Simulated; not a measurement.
# InF3: the cost of one run

Method: DFT PBE, scalar-relativistic, plane waves, PAW.

1 further run of the same task is left out (set aside as unsound or not needed).

**1. The structure to begin with**

Symmetry: R-3c, No. 167, trigonal system. The conventional cell has a = 5.410 Å, b = 5.410 Å, c = 14.378 Å, α = 90.00°, β = 90.00°, γ = 120.00°. In (site symmetry -3) has 6 F at 2.05 Å as nearest neighbours. Around F (site symmetry 2) lie 2 In at 2.05 Å.

As a file:

```cif
data_structure
_symmetry_space_group_name_H-M 'P 1'
_symmetry_Int_Tables_number 1
_cell_length_a 5.7206
_cell_length_b 5.7206
_cell_length_c 5.7206
_cell_angle_alpha 56.443
_cell_angle_beta 56.443
_cell_angle_gamma 56.443
_cell_volume 121.49
loop_
_atom_site_label
_atom_site_type_symbol
_atom_site_fract_x
_atom_site_fract_y
_atom_site_fract_z
_atom_site_occupancy
In1 In 0.00000 0.00000 0.00000 1
In2 In 0.50000 0.50000 0.50000 1
F1 F 0.85840 0.64160 0.25000 1
F2 F 0.25000 0.85840 0.64160 1
F3 F 0.64160 0.25000 0.85840 1
F4 F 0.14160 0.35840 0.75000 1
F5 F 0.75000 0.14160 0.35840 1
F6 F 0.35840 0.75000 0.14160 1
```

**2. The listed cell**

The input, input.yaml:

```yaml
crystal:
  lattice:
    - [2.70515, 1.5618190807, 4.7925]
    - [-2.70515, 1.5618190807, 4.7925]
    - [0.0, -3.1236381614, 4.7925]
  atoms:
    - { symbol: In, position: [0.0, 0.0, 0.0] }
    - { symbol: In, position: [0.5, 0.5, 0.5] }
    - { symbol: F, position: [0.8584, 0.6416, 0.25] }
    - { symbol: F, position: [0.25, 0.8584, 0.6416] }
    - { symbol: F, position: [0.6416, 0.25, 0.8584] }
    - { symbol: F, position: [0.1416, 0.3584, 0.75] }
    - { symbol: F, position: [0.75, 0.1416, 0.3584] }
    - { symbol: F, position: [0.3584, 0.75, 0.1416] }
basis:
  ecutwfc: 420
  ecutrho_ratio: 4
kpoints:
  mp_grid: { grid: [6, 6, 6] }
hamiltonian:
  xc: pbe
scf:
  occupations: { method: gaussian, width: 0.05 }
output:
  forces: true
  stress: true
  eigenvalues: true
relax:
  f_tol: 0.01
  max_steps: 40
  cell: { stress_tol: 0.1, fix: [volume] }
```

On the command line:

```sh
$ dft run input.yaml --threads 4 --pin off --max-ram 10240MiB --backend cpu --events-out ev --progress --plain --runs-dir out
```

Q: Estimate wall time and peak memory on 4 threads of Arm Neoverse V1, shared host.

About 24 s, with a peak of 0.53 GiB.
